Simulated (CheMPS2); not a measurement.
# P2 (diphosphorus): DMRG/STO-3G

Aim: the vertical electron affinity of P2 (diphosphorus) at DMRG/STO-3G, from 2 runs. 

Program for the calculation: CheMPS2 1.8.12.

7 further runs of the same task are left out: 4 that didn't finish, 3 set aside as unsound or not needed.

**Experimental background.**

Diphosphorus, P₂: measured properties of the free molecule

All the values here are for P₂ in the gas and are taken from reference works.

Spectroscopy gives the geometry and the vibration of the molecule in its electronic ground state, X ¹Σg⁺. Ultraviolet spectroscopy puts the equilibrium P–P distance at 1.8931 Å [8]. Other compiled equilibrium distances are 1.8939 Å [5] and 1.89 Å [7], so the two more closely quoted lengths differ by 0.0008 Å. The harmonic vibrational constant ωₑ is given as 780.89 cm⁻¹ [5] and 780.8 cm⁻¹ [7]. Both are harmonic constants, to be compared with a calculated harmonic frequency; the observed fundamental lies a few cm⁻¹ lower because the bond is anharmonic.

Ionisation of the neutral molecule requires 10.53 eV [9] or 10.56 eV [7], a difference of 0.03 eV.

For dissociation into two phosphorus atoms, the energy D₀ of the ground state is 5.031 eV [5]. A second compilation gives a dissociation energy of 5.03 eV [6], and a third gives a P–P bond energy of 117 kcal/mol [4], or about 5.1 eV. D₀ is counted from the lowest vibrational level, so the well depth from a static calculation has to be reduced by the zero-point energy, about 0.05 eV, before the two are compared.

Thermochemical data give the enthalpy of formation of the gas from white phosphorus. The compiled values are 144.0 ± 2 kJ/mol at 298.15 K [3] and 143.65 ± 2.1 kJ/mol [1], which agree well within their uncertainties. An older value, 33.82 kcal/mol at 298.15 K [2], is lower by roughly 2 kJ/mol. White phosphorus is not the most stable form of the element, and a calculation that takes black phosphorus as its reference should give a larger enthalpy of formation.

Sources

[1] a printed reference work, on standard thermodynamic properties of minerals and elements
[2] a printed reference work, on heats and free energies of formation of compounds
[3] a printed reference work, on standard thermochemical values of elements and compounds
[4] a printed reference work, on lone pairs, electronegativity and diatomic bond energies
[5] a printed reference work, on spectroscopic constants of diatomic molecules
[6] a printed reference work, on electron affinities and diatomic molecule dissociation energies
[7] a printed reference work, on atomic polarizabilities and spectroscopic constants of diatomic molecules
[8] a printed reference work, on gas-phase molecular structures of inorganic molecules
[9] a printed reference work, on ionic radii, ionisation potentials and electron affinities

The runs below aren't set against these values.

## Step 1: The system as given

The species is P2 (2 atoms), meant as a singlet with charge 0. As SMILES, `P#P`. Geometry: the measured bond length.

Bond lengths: P1–P2 1.893 Å.

## Step 2: A single-point energy at DMRG/STO-3G

The input, integrals.py:

```python
from pyscf import ao2mo, cc, dft, gto, mcscf, mp, scf
from pyscf.tools import fcidump

mol = gto.M(atom="""
P      0.000000     0.000000     0.000000
P      0.000000     0.000000     1.893400
""", basis="sto-3g", verbose=4)
print("basis functions = %d" % (mol.nao))
mf = scf.RHF(mol)
mf.conv_tol = 1e-10
mf.max_cycle = 200
mf.kernel()
if not mf.converged:
    mf = mf.newton().run(mf.mo_coeff, mf.mo_occ)
print(f"E(HF) = {mf.e_tot:.10f}")
# single-reference ladder for comparison
ref = mf
pt = mp.MP2(ref, frozen=10).run()
mycc = cc.CCSD(ref, frozen=10)
mycc.max_cycle = 150
mycc.kernel()
print(f"E(MP2) = {pt.e_tot:.10f}")
if mycc.converged:
    print("CCSD total energy = %.10f" % (mycc.e_tot))
    print(f"CCSD(T) total energy = {mycc.e_tot + mycc.ccsd_t():.10f}")
    print("T1 = %.4f" % (mycc.get_t1_diagnostic()))
# a few density functionals on the same geometry and basis
ks = dft.RKS(mol, xc="wb97x").set(conv_tol=1e-9, verbose=3).run()
if ks.converged:
    print("E(wB97X) = %.8f" % (ks.e_tot))
ks = dft.RKS(mol, xc="lda,vwn5").set(conv_tol=1e-9, verbose=3).run()
if ks.converged:
    print(f"E(SVWN5) = {ks.e_tot:.8f}")
ks = dft.RKS(mol, xc="r2scan").set(conv_tol=1e-9, verbose=3).run()
if ks.converged:
    print("E(r2SCAN) = %.8f" % (ks.e_tot))
# natural orbitals of MP2 give a compact matrix product state
occ_no, mo = mcscf.addons.make_natural_orbitals(mp.MP2(mf, frozen=10).run())
mf.mo_coeff = mo
# FCIDUMP for the DMRG program
cas = mcscf.CASCI(mf, 8, 10)
h1, ecore = cas.get_h1eff()
fcidump.from_integrals("FCIDUMP", h1, cas.get_h2eff(), 8, 10, nuc=ecore, ms=0)
# exact diagonalisation in the same space
ci = mcscf.CASCI(mf, 8, (5, 5))
ci.fix_spin_(ss=0)
ci.fcisolver.conv_tol = 1e-10
ci.fcisolver.max_cycle = 200
ci.kernel()
print("E(FCI) = %.10f" % (ci.e_tot))
```

The input, dmrg.input:

```
FCIDUMP = FCIDUMP
GROUP = 0
MULTIPLICITY = 1
NELECTRONS = 10
IRREP = 0
EXCITATION = 0
SWEEP_STATES = 75, 100, 100
SWEEP_ENERGY_CONV = 1e-04, 1e-04, 1e-06
SWEEP_MAX_SWEEPS = 2, 3, 6
SWEEP_NOISE_PREFAC = 0.05, 0.005, 0.0
SWEEP_DVDSON_RTOL = 3e-04, 3e-04, 3e-05
NOCC = 0
NACT = 8
NVIR = 0
MOLCAS_FIEDLER = FALSE
PRINT_CORR = FALSE
TMP_FOLDER = .
```

On the command line:

```sh
$ python integrals.py && chemps2 --file=dmrg.input
```

Log:

```text
$ python integrals.py

[INPUT] verbose = 4
[INPUT] num. atoms = 2
[INPUT] num. electrons = 30
[INPUT] charge = 0
[INPUT] spin (= nelec alpha-beta = 2S) = 0
[INPUT] symmetry False subgroup None
[INPUT] Mole.unit = angstrom
[INPUT] Symbol           X                Y                Z      unit          X                Y                Z       unit  Magmom
[INPUT]  1 P      0.000000000000   0.000000000000   0.000000000000 AA    0.000000000000   0.000000000000   0.000000000000 Bohr   0.0
[INPUT]  2 P      0.000000000000   0.000000000000   1.893400000000 AA    0.000000000000   0.000000000000   3.578007444251 Bohr   0.0

nuclear repulsion = 62.8841620666526
number of shells = 10
number of NR pGTOs = 54
number of NR cGTOs = 18
basis = sto-3g
ecp = {}
CPU time:         0.38
basis functions = 18

[... 55 lines left out ...]
Init t2, MP2 energy = -673.910819856789  E_corr(MP2) -0.154910282336816
[... 16 lines left out ...]
CCSD(T) total energy = -673.9004409643
[... 32 lines left out ...]
converged SCF energy = -674.898802385711
[... 82 lines left out ...]
***     Minimum energy           = -673.904143103484
[... 18 lines left out ...]
***     Maximum discarded weight = 0
[... 13 lines left out ...]
***     Minimum energy           = -673.904143103484
[... 14 lines left out ...]
***     Minimum energy           = -673.904143103484
[... 7 lines left out ...]
***     Maximum discarded weight = 0
[... 14 lines left out ...]
***     Maximum discarded weight = 0
[... 14 lines left out ...]
***     Maximum discarded weight during the last sweep     = 0
******************************************************************
```

It took 2 s on 1 thread of Intel Xeon 6975P-C (Granite Rapids), shared host; peak memory 0.16 GiB.

## Step 3: The doublet anion: a single-point energy at DMRG/STO-3G

The input, integrals.py:

```python
from pyscf import ao2mo, cc, dft, gto, mcscf, mp, scf
from pyscf.tools import fcidump

geom = [
    ("P", (0.000000, 0.000000, 0.000000)),
    ("P", (0.000000, 0.000000, 1.893400)),
]
mol = gto.M(
    atom=geom,
    basis="sto-3g",
    charge=-1,
    spin=1,
    verbose=3,
)
print("basis functions         : %d" % (mol.nao))
mf = scf.ROHF(mol)
mf.conv_tol = 1e-10
mf.max_cycle = 200
mf.kernel()
if not mf.converged:
    mf = mf.newton().run(mf.mo_coeff, mf.mo_occ)
print(f"SCF energy              : {mf.e_tot:.10f}")
ref = scf.UHF(mol).run(mf.make_rdm1(), conv_tol=1e-10)
pt = mp.MP2(ref, frozen=10).run()
mycc = cc.CCSD(ref, frozen=10)
mycc.max_cycle = 150
mycc.kernel()
print(f"E(MP2)                  : {pt.e_tot:.10f}")
if mycc.converged:
    print("CCSD total energy       : %.10f" % (mycc.e_tot))
    print("CCSD(T) total energy    : %.10f" % (mycc.e_tot + mycc.ccsd_t()))
ks = dft.UKS(mol, xc="wb97x").set(conv_tol=1e-9, verbose=3).run(mf.make_rdm1())
if ks.converged:
    print(f"E(wB97X)                : {ks.e_tot:.8f}")
ks = dft.UKS(mol, xc="lda,vwn5").set(conv_tol=1e-9, verbose=3).run(mf.make_rdm1())
if ks.converged:
    print(f"E(SVWN5)                : {ks.e_tot:.8f}")
ks = dft.UKS(mol, xc="r2scan").set(conv_tol=1e-9, verbose=3).run(mf.make_rdm1())
if ks.converged:
    print("E(r2SCAN)               : %.8f" % (ks.e_tot))
cas = mcscf.CASCI(mf, 8, 11)
h1, ecore = cas.get_h1eff()
fcidump.from_integrals("FCIDUMP", h1, cas.get_h2eff(), 8, 11, nuc=ecore, ms=1)
ci = mcscf.CASCI(mf, 8, (6, 5))
ci.fix_spin_(ss=0.75)
ci.fcisolver.conv_tol = 1e-10
ci.fcisolver.max_cycle = 200
ci.kernel()
print(f"FCI energy              : {ci.e_tot:.10f}")
```

The input, dmrg.input:

```
FCIDUMP = FCIDUMP
GROUP = 0
MULTIPLICITY = 2
NELECTRONS = 11
IRREP = 0
EXCITATION = 0
SWEEP_STATES = 50, 75, 100, 100
SWEEP_ENERGY_CONV = 1e-04, 1e-04, 1e-04, 1e-06
SWEEP_MAX_SWEEPS = 2, 4, 4, 6
SWEEP_NOISE_PREFAC = 0.05, 0.05, 0.005, 0.0
SWEEP_DVDSON_RTOL = 1e-04, 1e-04, 1e-04, 1e-05
NOCC = 0
NACT = 8
NVIR = 0
MOLCAS_FIEDLER = TRUE
PRINT_CORR = FALSE
TMP_FOLDER = .
```

On the command line:

```sh
$ python integrals.py && chemps2 --file=dmrg.input
```

Log:

```text
$ python integrals.py
basis functions         : 18
converged SCF energy = -673.524075087614
SCF energy              : -673.5240750876
converged SCF energy = -673.52439787971  <S^2> = 0.75090218  2S+1 = 2.000902
E(UMP2) = -673.616866203694  E_corr = -0.0924683239849557
E(SCS-UMP2) = -673.613333297454  E_corr = -0.088935417744679
E(UCCSD) = -673.6206470224637  E_corr = -0.09624914275416535
E(MP2)                  : -673.6168662037
CCSD total energy       : -673.6206470225
UCCSD(T) correction = -0.000883534404406944
CCSD(T) total energy    : -673.6215305569
converged SCF energy = -674.691530254023  <S^2> = 0.75023263  2S+1 = 2.0002326
E(wB97X)                : -674.69153025

WARN: HOMO 0.368612350473537 >= LUMO 0.330564263065637

WARN: HOMO 0.368186642009685 >= LUMO 0.331811552599093

WARN: HOMO 0.375016796176829 >= LUMO 0.349961007122317

[... 2 lines left out ...]
WARN: HOMO 0.386134244620706 >= LUMO 0.384346418353697
[... 7 lines left out ...]
WARN: HOMO 0.387310121820238 >= LUMO 0.387981310014229
[... 1 line left out ...]
SCF not converged.
[... 4 lines left out ...]
FCI energy              : -673.6234681142
[... 71 lines left out ...]
***     Maximum discarded weight = 0
[... 14 lines left out ...]
***     Maximum discarded weight = 0
[... 20 lines left out ...]
***     Minimum energy           = -673.623468108243
[... 15 lines left out ...]
***     Maximum discarded weight = 0
[... 20 lines left out ...]
***     Minimum energy           = -673.62346811419
[... 15 lines left out ...]
***     Maximum discarded weight during the last sweep     = 0
******************************************************************
```

It took 5.8 s on 1 thread of Intel Xeon 6975P-C (Granite Rapids), shared host; peak memory 0.17 GiB.

## Step 4: Summary of results

At DMRG/STO-3G, 10 core orbitals frozen:

| quantity | value |
| --- | --- |
| run 1, DMRG/STO-3G: total energy | -673.90414 Eh |
| run 1, DMRG/STO-3G: T1 diagnostic of the CCSD step | 0.005 |
| doublet anion: total energy | -673.62347 Eh |
| vertical electron affinity (to the doublet anion) | -7.638 eV |

**Reading.** The anion lies 7.64 eV (737 kJ/mol) above the neutral: the electron isn't bound at this level, and such a value depends on the basis. Without diffuse functions anions come out too high. In a minimal basis such a difference can be off by several eV, whatever the method.
